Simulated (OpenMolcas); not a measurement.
# HF/def2-SVPD (C-PCM cyclohexane) run of AsH3 (SMILES [H][As]([H])[H])

Aim: the adiabatic ionisation energy of AsH3 at HF/def2-SVPD (C-PCM cyclohexane), from 2 runs. 

Program for the calculation: OpenMolcas 26.06.

2 further runs of the same task are left out: 1 that didn't finish, 1 set aside as unsound or not needed.

**What is known from experiment.**

The values below, all compiled in reference works, refer to gaseous AsH₃ unless AsD₃ is named. The equilibrium As–H distance from microwave and infrared spectroscopy is 1.511 Å, with an equilibrium H–As–H angle of 92.1° [7]; this geometry is the direct counterpart of an optimised structure. Other compiled distances are 152 pm [6] and 1.5192 ± 0.002 Å, the latter being the lower end of a reported range [5]. Other values for the angle are 91.8° [8] and 91.6° [9]. A rotational constant of 3.723 cm⁻¹ is also listed [15], but it is an old value and lies below the usual B₀, near 3.75 cm⁻¹. The dipole moment is given as 0.22 D [13], which agrees with the usual value, and as 0.20 D [14], which is slightly low. The ⁷⁵As quadrupole coupling constant e²Qq is −160.1 ± 0.4 MHz in AsH₃ and −165.9 ± 0.4 MHz in AsD₃ [13]. Both are old values, and later work on AsH₃ gives a magnitude larger by roughly 2 to 3 MHz, well outside the quoted uncertainty.

The fundamentals of AsH₃ are listed as ν₁ = 2116, ν₂ = 905, ν₃ = 2123 and ν₄ = 1003 cm⁻¹ [13]. A second set, from infrared and Raman spectra of the gas, has ν₁ = 2122, ν₂ = 906 and ν₄ = 1005 cm⁻¹ [12]. For ν₁ the lower value is the closer to modern work, while both values of ν₄ are a few cm⁻¹ too high. For AsD₃ the fundamentals are ν₁ = 1523, ν₂ = 660, ν₃ = 1529 and ν₄ = 714 cm⁻¹ [13]. Anharmonicity matters most for the stretches: harmonic frequencies should lie above the observed ones by roughly 90 cm⁻¹ in AsH₃ and by about half as much in AsD₃. Ultraviolet photoelectron spectroscopy gives two sets of energies for ionisation from the 2a₁ orbital, which leaves the ion in its ²A₁ state. The adiabatic values are 9.89 ± 0.01 and 10.06 ± 0.03 eV, and the vertical ones 10.51 ± 0.01 and 10.58 ± 0.02 eV [11]. The adiabatic pair thus differs by 0.17 eV, far more than the stated uncertainties. For the ²E ion state the adiabatic and vertical energies are 11.9 ± 0.1 and 12.9 ± 0.1 eV [11]. The ultraviolet absorption of the neutral molecule has a maximum at 183 nm [10]. The enthalpy of formation from the elements at 298 K is 15.88 kcal/mol [1], also given as 15.9 kcal/mol [2]; at 0 K it is 17.70 kcal/mol [3]. The standard molar entropy at 298.15 K is 222.78 J/(mol K) [4]. The dissociation energy of the H₂As–H bond is listed as 319.2 kJ/mol [10], which is best read as a bond enthalpy near room temperature. A static well depth would be higher by roughly 20 kJ/mol, mainly because zero-point energy is lost when the bond breaks.

Sources

[1] a printed reference work, on standard thermochemical properties of inorganic compounds
[2] a printed reference work, on standard thermodynamic properties of elements and inorganic compounds
[3] a printed reference work, on standard thermochemical data for arsenic and barium compounds
[4] a printed reference work, on thermodynamic functions of common elements and compounds
[5] a printed reference work, on bonding and structure of organoarsenic and organoantimony compounds
[6] a printed reference work, on bonding and hybridisation in main-group hydrides
[7] a printed reference work, on gas-phase structures of small inorganic molecules
[8] a printed reference work, on bond lengths and angles of gas-phase molecules
[9] a printed reference work, on XH stretching frequencies of simple hydrides
[10] a printed reference work, on structure and properties of AH3 type molecules
[11] a printed reference work, on ultraviolet photoelectron ionization energies of small molecules
[12] a printed reference work, on spectroscopy and analysis of organoarsenic and related compounds
[13] a printed reference work, on properties of arsenic, antimony and bismuth trihydrides
[14] a printed reference work, on dipole moments and liquid properties of inorganic substances
[15] a printed reference work, on rotational constants and geometries of four-atomic molecules

This is context; the session makes no direct comparison.

## 1. The system as given

The species is AsH3 (4 atoms), meant as a singlet with charge 0. SMILES: `[H][As]([H])[H]`. All atoms were displaced at random from a relaxed shape. The run starts from this shape.

Bond lengths: As1–H2 1.461 Å, As1–H3 1.470 Å, As1–H4 1.517 Å. Angles: H2–As1–H3 91.5°, H2–As1–H4 91.8°, H3–As1–H4 91.5°.

## 2. A geometry optimisation at HF/def2-SVPD (C-PCM cyclohexane)

Contents of test.inp:

```
* AsH3 Hartree-Fock

&GATEWAY
  BasLib=$CurrDir
  Coord
  4
  angstrom
  As       0.023881       0.023542       0.624033
  H        1.227922      -0.014787      -0.202720
  H       -0.564440       1.080202      -0.211893
  H       -0.638731      -1.058572      -0.207367
  Basis=def2-SVPD
  Group=NoSym
  RF-Input
  PCM-Model
  Solvent=cyclohexane
  Conductor
  End of RF-Input
>>> EXPORT MOLCAS_MAXITER=50
>>> Do While

&SEWARD

&SCF
  PrOrbitals=0

&SLAPAF
>>> EndDo
```

The basis set def2-SVPD is read from a file made from the Basis Set Exchange's data (not shown).

Command:

```console
$ export MOLCAS_MEM=1860
$ pymolcas test.inp > test.log
```

The program printed:

```text
--- Start Module: gateway ---
[...]
--- Stop Module: gateway /rc=_RC_ALL_IS_WELL_ ---
[...]
      Basis functions           62
[...]
       Convergence after   9 Iterations
[...]
::    Total SCF energy                              -2235.6505329189
[...]
 *              Molecular gradients               *
 **************************************************
  Irreducible representation: a
 ------------------------------------------------------------------------------------------
                              X                       Y                       Z
 ------------------------------------------------------------------------------------------
  AS1               1.20151503242525E-02    1.33385136993264E-02   -9.97533611772106E-03
  H2               -2.12428800223750E-02    1.03283363925843E-03    8.57752236614395E-03
  H3                8.78420243358446E-03   -1.54823205907650E-02    6.08049657027721E-03
  H4                4.43527264532229E-04    1.11097325218346E-03   -4.68268281869921E-03
 ------------------------------------------------------------------------------------------
[...]
--- Start Module: slapaf ---
[...]
 Geometry is converged in   4 iterations to a Minimum Structure
*****************************************************************************************************************
*****************************************************************************************************************
++ Geometry section
********************************************************************************
  Geometrical information of the final structure
********************************************************************************
  NOTE: on convergence the final predicted structure will be printed here.
  This is not identical to the structure printed in the head of the output.
 *********************************************************
[...]
--- Stop Module: slapaf /rc=_RC_INVOKED_OTHER_MODULE_ ---
--- Start Module: last_energy ---
[...]
       Convergence after   4 Iterations
[...]
::    Total SCF energy                              -2235.6529759419
[...]
      Total spin, S                                     0.0000000000
[...]
      Total electronic charge=   36.000000
      Total            charge=   -0.000000
[...]
      Dipole Moment (debye):
      Origin of the operator (angstrom)=    0.0121    0.0110    0.5681
                   X= -3.9940E-05               Y= -3.4407E-03               Z= -5.3994E-01           Total=  5.3995E-01
      Quadrupole Moment (debye*angstrom):
[...]
--- Stop Module: last_energy /rc=_RC_ALL_IS_WELL_ ---
[...]
```

It took 18 s on 1 thread of Arm Neoverse V1, shared host; peak memory 0.4 GiB.

Steps, from the record of the run:

```tsv
step	energy from the first frame kept (eV)	largest force (eV/Å)
0	0.0000	1.1792
1	-0.0562	0.6757
2	-0.0651	0.2447
3	-0.0665	0.0100
```

After the run. Bond lengths: As1–H2 1.510 Å, As1–H3 1.510 Å, As1–H4 1.510 Å. Angles: H2–As1–H3 94.6°, H2–As1–H4 94.6°, H3–As1–H4 94.6°.

## 3. The doublet cation

Contents of test.inp:

```
&GATEWAY
  BASLIB
  $CurrDir
  COORD
  4
  angstrom
  As       0.023881       0.023542       0.624033
  H        1.227922      -0.014787      -0.202720
  H       -0.564440       1.080202      -0.211893
  H       -0.638731      -1.058572      -0.207367
  BASIS
  def2-SVPD
  GROUP
  NoSym
  RF-INPUT
  PCM-Model
  Solvent=cyclohexane
  Conductor
  End of RF-Input
>>> EXPORT MOLCAS_MAXITER=50
>>> Do While

&SEWARD

&SCF
  UHF
  CHARGE
  1
  SPIN
  2
  PRORBITALS
  0

&SLAPAF
>>> EndDo
```

The basis set def2-SVPD is read from a file made from the Basis Set Exchange's data (not shown).

Command:

```console
$ export MOLCAS_MEM=1860
$ pymolcas test.inp > test.log
```

The program printed:

```text
--- Start Module: gateway ---
[...]
--- Stop Module: gateway /rc=_RC_ALL_IS_WELL_ ---
[...]
      Basis functions           62
[...]
       Convergence after  17 Iterations
[...]
::    Total SCF energy                              -2235.3503044302
[...]
 *              Molecular gradients               *
 **************************************************
  Irreducible representation: a
 ------------------------------------------------------------------------------------------
                              X                       Y                       Z
 ------------------------------------------------------------------------------------------
  AS1               1.26992889367108E-02    1.45309794002724E-02    5.85370796029139E-02
  H2               -3.22199006037716E-02    9.34230538822828E-04   -1.45653454531436E-02
  H3                1.37394255247916E-02   -2.52295544019665E-02   -1.68060683969218E-02
  H4                5.78118614227119E-03    9.76434446287211E-03   -2.71656657528627E-02
 ------------------------------------------------------------------------------------------
[...]
--- Start Module: slapaf ---
[...]
 Geometry is converged in   6 iterations to a Minimum Structure
*****************************************************************************************************************
*****************************************************************************************************************
++ Geometry section
********************************************************************************
  Geometrical information of the final structure
********************************************************************************
  NOTE: on convergence the final predicted structure will be printed here.
  This is not identical to the structure printed in the head of the output.
 *********************************************************
[...]
--- Stop Module: slapaf /rc=_RC_INVOKED_OTHER_MODULE_ ---
--- Start Module: last_energy ---
[...]
       Convergence after   3 Iterations
[...]
::    Total SCF energy                              -2235.3859654130
[...]
      Total spin, S                                     0.5028755564
[...]
      Total electronic charge=   35.000000
      Total            charge=    1.000000
[...]
      Dipole Moment (debye):
      Origin of the operator (angstrom)=    0.0117    0.0089    0.3011
                   X=  8.3842E-04               Y= -2.4842E-03               Z= -5.8856E-01           Total=  5.8857E-01
      Center of Charge (angstrom)
[...]
--- Stop Module: last_energy /rc=_RC_ALL_IS_WELL_ ---
[...]
```

It took 29 s on 1 thread of Arm Neoverse V1, shared host; peak memory 0.4 GiB.

Steps, from the record of the run:

```tsv
step	energy from the first frame kept (eV)	largest force (eV/Å)
0	0.0000	3.1695
1	-0.6808	2.0459
2	-0.9622	0.2259
3	-0.9701	0.1045
4	-0.9703	0.0464
5	-0.9704	0.0019
```

After the run. Bond lengths: As1–H2 1.485 Å, As1–H3 1.485 Å, As1–H4 1.485 Å. Angles: H2–As1–H3 112.2°, H2–As1–H4 112.2°, H3–As1–H4 112.2°.

## 4. What came out

Level: HF/def2-SVPD (C-PCM cyclohexane).

| quantity | value |
| --- | --- |
| singlet AsH3: total energy at the end | -2235.65298 Eh |
| singlet AsH3: dipole moment | 0.54 D |
| singlet AsH3: HOMO energy | -10.14 eV |
| singlet AsH3: LUMO energy | 2.64 eV |
| singlet AsH3: HOMO–LUMO gap | 12.77 eV |
| doublet cation: total energy at the end | -2235.38597 Eh |
| doublet cation: HOMO energy (highest over α and β) | -16.00 eV |
| doublet cation: LUMO energy (lowest over α and β) | -4.49 eV |
| doublet cation: ⟨S²⟩ | 0.756 |
| adiabatic ionisation energy (to the doublet cation, no zero-point term) | 7.266 eV |

**Reading.** The adiabatic ionisation energy (to the doublet cation, no zero-point term) is 7.27 eV (168 kcal/mol). The optimisation (singlet AsH3) took 3 steps and changed the energy by -0.066 eV. The optimisation (doublet cation) took 5 steps and changed the energy by -0.970 eV.
